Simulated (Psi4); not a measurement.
# GeCl4 (germanium tetrachloride): a chain of runs

Wanted: a structure relaxation (singlet GeCl4, B3LYP/def2-SVPD), then a single-point energy (doublet [GeCl4]+, UB3LYP/def2-SVPD), then a structure relaxation (doublet [GeCl4]+, UB3LYP/def2-SVPD), then the energy (doublet [GeCl4]−, UB3LYP/def2-SVPD), then a geometry optimisation (doublet [GeCl4]−, UB3LYP/def2-SVPD) of Cl4Ge. 

The calculation is run with Psi4 1.11.

**What is known from experiment.**

The values below are taken from reference works. For the tetrahedral ($T_d$) molecule in the gas, electron diffraction gives a Ge–Cl bond length of $2.113$ Å [4], and a second compilation of gas-phase structures lists $2.112$ Å [3]; the two entries need not be independent. Vibrational averaging makes such a distance longer than the equilibrium bond length of a static calculation, by a few thousandths of an ångström, which is more than the difference between the entries. The vibrational frequencies of the gas are $396.9$ cm$^{-1}$ for the symmetric stretch $\nu_1$ ($A_1$), $125.0$ cm$^{-1}$ for the bend $\nu_2$ ($E$), $459.1$ cm$^{-1}$ for the antisymmetric stretch $\nu_3$ ($F_2$) and $171.0$ cm$^{-1}$ for the bend $\nu_4$ ($F_2$) [5]. Anharmonicity places the observed stretches a few cm$^{-1}$ below their harmonic values, and each $^{37}$Cl atom in place of $^{35}$Cl lowers $\nu_1$ by roughly 3 cm$^{-1}$, so the decimals are not a fine test of a harmonic calculation for a single isotopologue.

Photoelectron spectroscopy of the gas gives vertical ionisation energies of $12.17 \pm 0.01$ eV for the $1t_1$ orbital, $12.64 \pm 0.02$ eV for $3t_2$, $14.88 \pm 0.01$ eV for $2t_2$ and $18.38 \pm 0.02$ eV for $2a_1$ [1]. These are to be compared with energies of the ion at the geometry of the neutral molecule, not with those of the relaxed ion. The average electric dipole polarizability of the ground state is $15.1 \times 10^{-24}$ cm$^3$ [2]. The standard enthalpy of formation of the gas from the elements is $-118.5$ kcal/mol [6]. The $^{73}$Ge NMR shift is $30.9$ ppm relative to Me$_4$Ge [7], but it is a value for the liquid or a solution, not for the gas, so it includes a medium effect that a calculation on the free molecule leaves out; such a calculation also needs the shielding of that reference compound at the same level of theory.

Sources

[1] a printed reference work, on photoelectron ionization energies of small inorganic molecules
[2] a printed reference work, on average electric dipole polarizabilities of molecules
[3] a printed reference work, on bond lengths and angles of gas-phase molecules
[4] a printed reference work, on gas-phase molecular structures, bond lengths and angles
[5] a printed reference work, on vibrational frequencies of tetrahedral halogeno compounds
[6] a printed reference work, on standard formation enthalpies of inorganic substances
[7] a printed reference work, on NMR chemical shifts of germanium, tin and lead

The runs below aren't set against these values.

## Step 1: The molecule

GeCl4 has 5 atoms, charge 0, and is taken as a singlet. As SMILES, `[Cl][Ge]([Cl])([Cl])[Cl]`. The coordinates come from a PBE0-D4/def2-TZVP relaxation. The run starts from this shape.

Bond lengths: Cl1–Ge2 2.116 Å, Ge2–Cl3 2.116 Å, Ge2–Cl4 2.116 Å, Ge2–Cl5 2.116 Å. Angles: Cl1–Ge2–Cl3 109.5°, Cl1–Ge2–Cl4 109.5°, Cl1–Ge2–Cl5 109.5°, Cl3–Ge2–Cl4 109.5°, Cl3–Ge2–Cl5 109.5°, Cl4–Ge2–Cl5 109.5°.

## Step 2: A geometry optimisation at B3LYP/def2-SVPD (density fitting) (run 1)

Contents of calc.py:

```python
import psi4

psi4.set_memory(1600000000)
psi4.set_num_threads(1)
psi4.set_output_file('run.log', False)

m = psi4.geometry("""
Cl    -1.86929819    -0.15416386     3.53121783
Ge     0.00017008    -0.00007559     0.00018897
Cl     3.08305038    -2.54616029     0.01126277
Cl    -2.55377588    -1.01225070    -2.90492479
Cl     1.33985362     3.71266933    -0.63774477
units au
symmetry c1
""")

psi4.set_options(dict(basis='def2-SVPD', reference='rks'))

e = psi4.optimize("B3LYP", molecule=m)
print(f'total energy {e:.8f} hartree = {e * 27.211386:.5f} eV')
m.save_xyz_file('final.xyz', False)
for k, v in sorted(psi4.core.scalar_variables().items()):
    print(f'{k:45s} {v:18.10f}')
```

On the command line:

```console
$ python calc.py
```

run.log:

```text
-----------------------------------------

    			 OPTKING 3.0: for geometry optimizations

    			        with contributions from

    			-----------------------------------------

		 -- Optimization Parameters --
	GEOM_MAXITER                   =              50
	ALG_GEOM_MAXITER               =              50
	PRINT                          =               1
	OPT_TYPE                       =             MIN
	STEP_TYPE                      =             RFO
	PROGRAM                        =            PSI4
	STEEPEST_DESCENT_TYPE          =         OVERLAP
	CONJUGATE_GRADIENT_TYPE        =        FLETCHER
	OPT_COORDINATES                =        INTERNAL
	RFO_FOLLOW_ROOT                =           False
	RFO_ROOT                       =               0
	ACCEPT_SYMMETRY_BREAKING       =           False
	DYNAMIC_LVL                    =               0
	DYNAMIC_LVL_MAX                =               0
	IRC_STEP_SIZE                  =             0.2
	IRC_DIRECTION                  =         FORWARD
	IRC_POINTS                     =              20
	IRC_MODE                       =          NORMAL
	IRC_CONVERGENCE                =            -0.7
	INTRAFRAG_STEP_LIMIT           =             0.5
	INTRAFRAG_STEP_LIMIT_MIN       =           0.001
	INTRAFRAG_STEP_LIMIT_MAX       =             1.0
	INTERFRAG_STEP_LIMIT           =             0.5
	INTERFRAG_STEP_LIMIT_MIN       =           0.001
	INTERFRAG_STEP_LIMIT_MAX       =             1.0
	ENSURE_BT_CONVERGENCE          =           False
	SIMPLE_STEP_SCALING            =           False
	CONSECUTIVE_BACKSTEPS          =               0
	RFO_NORMALIZATION_MAX          =             100
	RSRFO_ALPHA_MAX                =     100000000.0
	PRINT_TRAJECTORY_XYZ_FILE      =           False
	WRITE_TRAJECTORY               =           False
	FROZEN_DISTANCE                =
	FROZEN_BEND                    =
gradient() will perform analytic gradient computation.

   => Loading Basis Set <=

    Name: DEF2-SVPD
    Role: ORBITAL
    Keyword: BASIS

         ---------------------------------------------------------
                                   SCF
                              RKS Reference
                        1 Threads,   1525 MiB Core
         ---------------------------------------------------------

  ==> Geometry <==

    Molecular point group: c1
    Full point group: C1

    Geometry (in Bohr), charge = 0, multiplicity = 1:

       Center              X                  Y                   Z               Mass
    ------------   -----------------  -----------------  -----------------  -----------------
         CL          -1.869329179087    -0.154153177675     3.531183399280    34.968852682000
         GE           0.000139090913    -0.000064907675     0.000154539280    73.921177761000
         CL           3.083019390913    -2.546149607675     0.011228339280    34.968852682000
         CL          -2.553806869087    -1.012240017675    -2.904959220720    34.968852682000
         CL           1.339822630913     3.712680012325    -0.637779200720    34.968852682000

  Running in c1 symmetry.

  Rotational constants: A =      0.04038  B =      0.04038  C =      0.04038 [cm^-1]
  Rotational constants: A =   1210.71166  B =   1210.61275  C =   1210.52858 [MHz]
  Nuclear repulsion =  809.801038220179294

  Charge       = 0
  Multiplicity = 1
  Electrons    = 100
  Nalpha       = 50
  Nbeta        = 50

  ==> Algorithm <==

  SCF Algorithm Type is DF.
  DIIS enabled.
  MOM disabled.
  Fractional occupation disabled.
  Guess Type is SAD.
  Energy threshold   = 1.00e-08
  Density threshold  = 1.00e-08
  Integral threshold = 1.00e-12

  ==> Primary Basis <==

  Basis Set: DEF2-SVPD
    Blend: DEF2-SVPD
    Number of shells: 58
    Number of basis functions: 146
    Number of Cartesian functions: 158
    Spherical Harmonics?: true
    Max angular momentum: 2

  ==> DFT Potential <==

   => LibXC <=

    Version 7.1.2

   => Composite Functional: B3LYP <=

    B3LYP Hyb-GGA Exchange-Correlation Functional

    Deriv               =              1
    GGA                 =           TRUE
    Meta                =          FALSE

    Exchange Hybrid     =           TRUE
    MP2 Hybrid          =          FALSE

   => Exchange Functionals <=

    0.0800   Slater exchange
    0.7200         Becke 88

   => Exact (HF) Exchange <=

    0.2000               HF

   => Correlation Functionals <=

    0.1900   Vosko, Wilk & Nusair (VWN5_RPA)
    0.8100   Lee, Yang & Parr

   => LibXC Density Thresholds  <==

    XC_HYB_GGA_XC_B3LYP:  1.00E-15

   => Molecular Quadrature <=

    Radial Scheme          =       TREUTLER
    Pruning Scheme         =           NONE
    Nuclear Scheme         =       TREUTLER

    Blocking Scheme        =         OCTREE
    BS radius alpha        =              1
    Pruning alpha          =              1
    Radial Points          =             75
    Spherical Points       =            302
    Total Points           =         107586
    Total Blocks           =            916
    Max Points             =            255
    Max Functions          =            134
    Weights Tolerance      =       1.00E-15

   => Loading Basis Set <=

    Name: (DEF2-SVPD AUX)
    Role: JKFIT
    Keyword: DF_BASIS_SCF

  ==> Integral Setup <==

  DFHelper Memory: AOs need 0.130 GiB; user supplied 0.782 GiB.
  SCF_SUBTYPE=INCORE selected. In-core MEM_DF algorithm will be used.
  Using in-core AOs.

  ==> MemDFJK: Density-Fitted J/K Matrices <==

[... 146 lines left out ...]
	                                 ==> Convergence Check <==
[... 6 lines left out ...]
	   Step    Total Energy     Delta E     Max Force     RMS Force      Max Disp      RMS Disp   ~
[... 193 lines left out ...]
	Current energy:     -3917.2563224656
[... 33 lines left out ...]
	Measures of convergence in internal coordinates in au.
[... 6 lines left out ...]
	  Convergence Criteria     1.00e-06 *    3.00e-04 *             o    1.20e-03 *             o
[... 212 lines left out ...]
INFO     [psi4.optking.displace:415] 	Successfully converged to displaced geometry.
[... 3 lines left out ...]
WARNING  [psi4.optking.displace:429] 	Best geometry has RMS(Delta(q)) = 2.40e-07
[... 42 lines left out ...]
	                                 ==> Convergence Check <==
[... 6 lines left out ...]
	   Step    Total Energy     Delta E     Max Force     RMS Force      Max Disp      RMS Disp
[... 6 lines left out ...]
INFO     [psi4.optking.stepAlgorithms:296] 	Convergence check returned False
[... 221 lines left out ...]
	                                 ==> Convergence Check <==
[... 6 lines left out ...]
	   Step    Total Energy     Delta E     Max Force     RMS Force      Max Disp      RMS Disp
[... 195 lines left out ...]
	Current energy:     -3917.2563877432
[... 33 lines left out ...]
	Measures of convergence in internal coordinates in au.
[... 6 lines left out ...]
	  Convergence Criteria     1.00e-06 *    3.00e-04 *             o    1.20e-03 *             o
[... 223 lines left out ...]
	                                 ==> Convergence Check <==
[... 6 lines left out ...]
	   Step    Total Energy     Delta E     Max Force     RMS Force      Max Disp      RMS Disp
[... 6 lines left out ...]
	                      ===> Final Convergence Report <===
[... 22 lines left out ...]
	 Step         Total Energy             Delta E       MAX Force       RMS Force        MAX Disp        RMS Disp   ~
[... 95 lines left out ...]
                           Total Energy        Delta E     RMS |[F,P]|
[... 2 lines left out ...]
   @DF-RKS iter   1: -3917.25638511792431   -4.46357e-04   2.57572e-06 DIIS
[... 1 line left out ...]
   @DF-RKS iter   3: -3917.25638521155270   -2.10060e-07   4.34240e-07 DIIS
[... 1 line left out ...]
   @DF-RKS iter   5: -3917.25638521284327   -1.18234e-11   2.00565e-08 DIIS
[... 1 line left out ...]
  Energy and wave function converged.
[... 31 lines left out ...]
  @DF-RKS Final Energy: -3917.25638521284918
[... 4 lines left out ...]
    One-Electron Energy =               -7019.7568661687328131
[... 1 line left out ...]
    DFT Exchange-Correlation Energy =    -154.6422426619591022
[... 1 line left out ...]
    VV10 Nonlocal Energy =                  0.0000000000000000
[... 15 lines left out ...]
 Dipole X            :         -0.0033451            0.0026989           -0.0006462
[... 1 line left out ...]
 Dipole Z            :         -0.0037411            0.0028975           -0.0008435
[... 2 lines left out ...]
 ------------------------------------------------------------------------------------

	total time  =          4 seconds =       0.07 minutes

         ------------------------------------------------------------
                                   SCF GRAD
         ------------------------------------------------------------

  ==> Geometry <==

    Molecular point group: c1
    Full point group: C1

    Geometry (in Bohr), charge = 0, multiplicity = 1:

       Center              X                  Y                   Z               Mass
    ------------   -----------------  -----------------  -----------------  -----------------
         CL          -1.899091645749    -0.157044944936     3.595220608926    34.968852682000
         GE          -0.000685592007     0.000880659558    -0.000736056995    73.921177761000
         CL           3.134615115123    -2.592370091711     0.012346446038    34.968852682000
         CL          -2.597755780459    -1.032847670511    -2.958626224317    34.968852682000
         CL           1.363681594225     3.780401067822    -0.647384868820    34.968852682000

  Nuclear repulsion =  795.647689463980100

  ==> Basis Set <==

  Basis Set: DEF2-SVPD
    Blend: DEF2-SVPD
    Number of shells: 58
    Number of basis functions: 146
    Number of Cartesian functions: 158
    Spherical Harmonics?: true
    Max angular momentum: 2

  ==> DFJKGrad: Density-Fitted SCF Gradients <==

    Gradient:                    1
    J tasked:                  Yes
    K tasked:                  Yes
    wK tasked:                  No
    Integrals threads:           1
    Memory [MiB]:             1144
    Schwarz Cutoff:          1E-12
    Fitting Condition:       1E-10

   => Auxiliary Basis Set <=

  Basis Set: (DEF2-SVPD AUX)
    Blend: DEF2-UNIVERSAL-JKFIT
    Number of shells: 212
    Number of basis functions: 778
    Number of Cartesian functions: 991
    Spherical Harmonics?: true
    Max angular momentum: 5

  ==> DFT Potential <==

   => LibXC <=

    Version 7.1.2

   => Composite Functional: B3LYP <=

    B3LYP Hyb-GGA Exchange-Correlation Functional

    Deriv               =              1
    GGA                 =           TRUE
    Meta                =          FALSE

    Exchange Hybrid     =           TRUE
    MP2 Hybrid          =          FALSE

   => Exchange Functionals <=

    0.0800   Slater exchange
    0.7200         Becke 88

   => Exact (HF) Exchange <=

    0.2000               HF

   => Correlation Functionals <=

    0.1900   Vosko, Wilk & Nusair (VWN5_RPA)
    0.8100   Lee, Yang & Parr

   => LibXC Density Thresholds  <==

    XC_HYB_GGA_XC_B3LYP:  1.00E-15

   => Molecular Quadrature <=

    Radial Scheme          =       TREUTLER
    Pruning Scheme         =           NONE
    Nuclear Scheme         =       TREUTLER

    Blocking Scheme        =         OCTREE
    BS radius alpha        =              1
    Pruning alpha          =              1
    Radial Points          =             75
    Spherical Points       =            302
    Total Points           =         107733
    Total Blocks           =            922
    Max Points             =            256
    Max Functions          =            134
    Weights Tolerance      =       1.00E-15

  -Total Gradient:
     Atom            X                  Y                   Z
    ------   -----------------  -----------------  -----------------
       1        0.000210021767     0.000106992377     0.000087504563
       2        0.000008727962    -0.000039616339    -0.000021958477
       3       -0.000165795632     0.000081158233    -0.000109812223
       4        0.000005923457    -0.000224375550    -0.000021955264
       5        0.000002945089    -0.000076763024     0.000078221833

	total time  =          2 seconds =       0.03 minutes

    			-----------------------------------------

    			 OPTKING 3.0: for geometry optimizations

    			        with contributions from

    			-----------------------------------------

	                            ===> Fragment 1 <==

	 Z (Atomic Numbers)          Masses                          Geom
	      17.000000            34.968853         -1.89909165 -0.15704494  3.59522061
	      32.000000            73.921178         -0.00068559  0.00088066 -0.00073606
	      17.000000            34.968853          3.13461512 -2.59237009  0.01234645
	      17.000000            34.968853         -2.59775578 -1.03284767 -2.95862622
	      17.000000            34.968853          1.36368159  3.78040107 -0.64738487

	 - Coordinate -           - BOHR/RAD -       - ANG/DEG -
	 R(1,2)           =         4.069372           2.153419
	 R(2,3)           =         4.068812           2.153123
	 R(2,4)           =         4.069703           2.153594
[... 18 lines of this table left out ...]
	 O(5,2,3,4)       =         0.954099          54.665820

	        --- Internal Coordinate Step in ANG or DEG, aJ/ANG or AJ/DEG ---
	-------------------------------------------------------------------------------
	           Coordinate      Previous         Force          Change          New
	           ----------      --------        ------          ------        ------
	               R(1,2)       2.15342        0.00018        0.00001       2.15343
	               R(2,3)       2.15312        0.00172        0.00024       2.15336
	               R(2,4)       2.15359       -0.00059        0.00017       2.15376
[... 18 lines of this table left out ...]
	           O(5,2,3,4)      54.66582        0.00001        0.02702      54.69284
	-------------------------------------------------------------------------------

	                                 ==> Convergence Check <==

	Measures of convergence in internal coordinates in au.

	Criteria marked as inactive (o), active & met (*), and active & unmet ( ).

	----------------------------------------------------------------------------------------------
	   Step    Total Energy     Delta E     Max Force     RMS Force      Max Disp      RMS Disp
	----------------------------------------------------------------------------------------------
	  Convergence Criteria     1.00e-06 *    3.00e-04 *             o    1.20e-03 *             o
	----------------------------------------------------------------------------------------------
	     6   -3917.25638521    2.53e-06      2.26e-04 *    1.19e-04 o    1.05e-03 *    4.89e-04 o  ~
	----------------------------------------------------------------------------------------------

Next Geometry in Ang
	Fragment 1 (Ang)

	   Cl  -1.0053905019  -0.0838501301   1.9022675113
	   Ge  -0.0002149403   0.0003331706  -0.0003057343
	   Cl   1.6595661397  -1.3715445439   0.0071798830
	   Cl  -1.3754418360  -0.5457140738  -1.5653190966
	   Cl   0.7218852664   2.0002564652  -0.3433886885

    Final optimized geometry and variables:
    Molecular point group: c1
    Full point group: C1

    Geometry (in Bohr), charge = 0, multiplicity = 1:

    CL          -1.899091645749    -0.157044944936     3.595220608926
    GE          -0.000685592007     0.000880659558    -0.000736056995
    CL           3.134615115123    -2.592370091711     0.012346446038
    CL          -2.597755780459    -1.032847670511    -2.958626224317
    CL           1.363681594225     3.780401067822    -0.647384868820
```

Standard output:

```text
Optimizer: Optimization complete!
total energy -3917.25638521 hartree = -106593.97556 eV
CURRENT ENERGY                                  -3917.2563852128
CURRENT REFERENCE ENERGY                        -3917.2563852128
DD SOLVATION ENERGY                                 0.0000000000
DFT FUNCTIONAL TOTAL ENERGY                     -3917.2563852128
DFT TOTAL ENERGY                                -3917.2563852128
DFT VV10 ENERGY                                     0.0000000000
DFT XC ENERGY                                    -154.6422426620
GRID ELECTRONS ALPHA                               50.0000009832
GRID ELECTRONS BETA                                50.0000009832
GRID ELECTRONS TOTAL                              100.0000019664
NUCLEAR REPULSION ENERGY                          795.6476894640
ONE-ELECTRON ENERGY                             -7019.7568661687
OPTIMIZATION ITERATIONS                             6.0000000000
PCM POLARIZATION ENERGY                             0.0000000000
PE ENERGY                                           0.0000000000
SCF ITERATION ENERGY                            -3917.2563852128
SCF ITERATIONS                                      6.0000000000
SCF TOTAL ENERGY                                -3917.2563852128
TWO-ELECTRON ENERGY                              2461.4950341539
XC GRID RADIAL POINTS                              75.0000000000
XC GRID SPHERICAL POINTS                          302.0000000000
XC GRID TOTAL POINTS                           107733.0000000000
```

Run time: 48 s. Hardware: 1 thread of Intel Xeon 6975P-C (Granite Rapids), shared host; peak memory 0.79 GiB.

Steps, from the record of the run:

```csv
step,energy from the first frame kept (eV),largest force (eV/Å)
0,0.0000,0.7333
1,-0.0512,0.1402
2,-0.0530,0.0124
3,-0.0531,0.0120
4,-0.0530,0.0199
5,-0.0529,0.0129
```

After the run. Bond lengths: Cl1–Ge2 2.153 Å, Ge2–Cl3 2.153 Å, Ge2–Cl4 2.154 Å, Ge2–Cl5 2.154 Å. Angles: Cl1–Ge2–Cl3 109.4°, Cl1–Ge2–Cl4 109.6°, Cl1–Ge2–Cl5 109.4°, Cl3–Ge2–Cl4 109.4°, Cl3–Ge2–Cl5 109.5°, Cl4–Ge2–Cl5 109.5°.

[end of part 1 of 3]
